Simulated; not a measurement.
# MgBr2: the cost of one run

Computed with an electronic-structure code (DFT PBE, scalar-relativistic, plane waves, PAW, unless a step's input says otherwise).

1 further run of the same task is left out (it didn't finish).

### 1 Starting point

The structure is trigonal, space group P-3m1 (No. 164). The conventional cell has a = 3.857 Å, b = 3.857 Å, c = 6.402 Å, α = 90.00°, β = 90.00°, γ = 120.00°. Around Mg (site symmetry -3m) lie 6 Br at 2.68 Å. Around Br (site symmetry 3m) lie 3 Mg at 2.68 Å.

As a file:

```xyz
3
Lattice="3.8575 0.0000 0.0000 -1.9287 3.3407 0.0000 0.0000 0.0000 6.4019" Properties=species:S:1:pos:R:3 pbc="T T T"
Mg    0.0000    0.0000    0.0000
Br    0.0000    2.2271    1.4947
Br    1.9287    1.1136    4.9072
```

(A quick probe on a coarse mesh, which set the mesh and smearing, is not shown.)

### 3 The relaxation

Input file input.yaml:

```yaml
crystal:
  lattice:
    - [3.8574693346, 0.0, 0.0]
    - [-1.9287346673, 3.340666438, 0.0]
    - [0.0, 0.0, 6.40192218]
  atoms:
    - { symbol: Mg, position: [0.0, 0.0, 0.0] }
    - { symbol: Br, position: [0.33333333, 0.66666667, 0.23347631] }
    - { symbol: Br, position: [0.66666667, 0.33333333, 0.76652369] }
basis:
  ecutwfc: 420
kpoints:
  mp_grid: { grid: [6, 6, 4] }
hamiltonian:
  xc: pbe
scf:
  occupations: { method: gaussian, width: 0.02 }
output:
  forces: true
  stress: true
  eigenvalues: true
relax:
  adjacent_minimum: "off"
  f_tol: 0.01
  max_steps: 80
  cell: { stress_tol: 0.05 }
```

Launch:

```console
> dft run input.yaml --threads 1 --pin off --max-ram 2560MiB --backend cpu --events-out ev --progress --plain --runs-dir out
```

**Question.** How long does this run take on 1 thread of Intel Xeon Platinum 8259CL at 2.50GHz (Skylake/Cascade Lake), shared host, and how much memory does it need?

About 35 s, with a peak of 0.41 GiB.
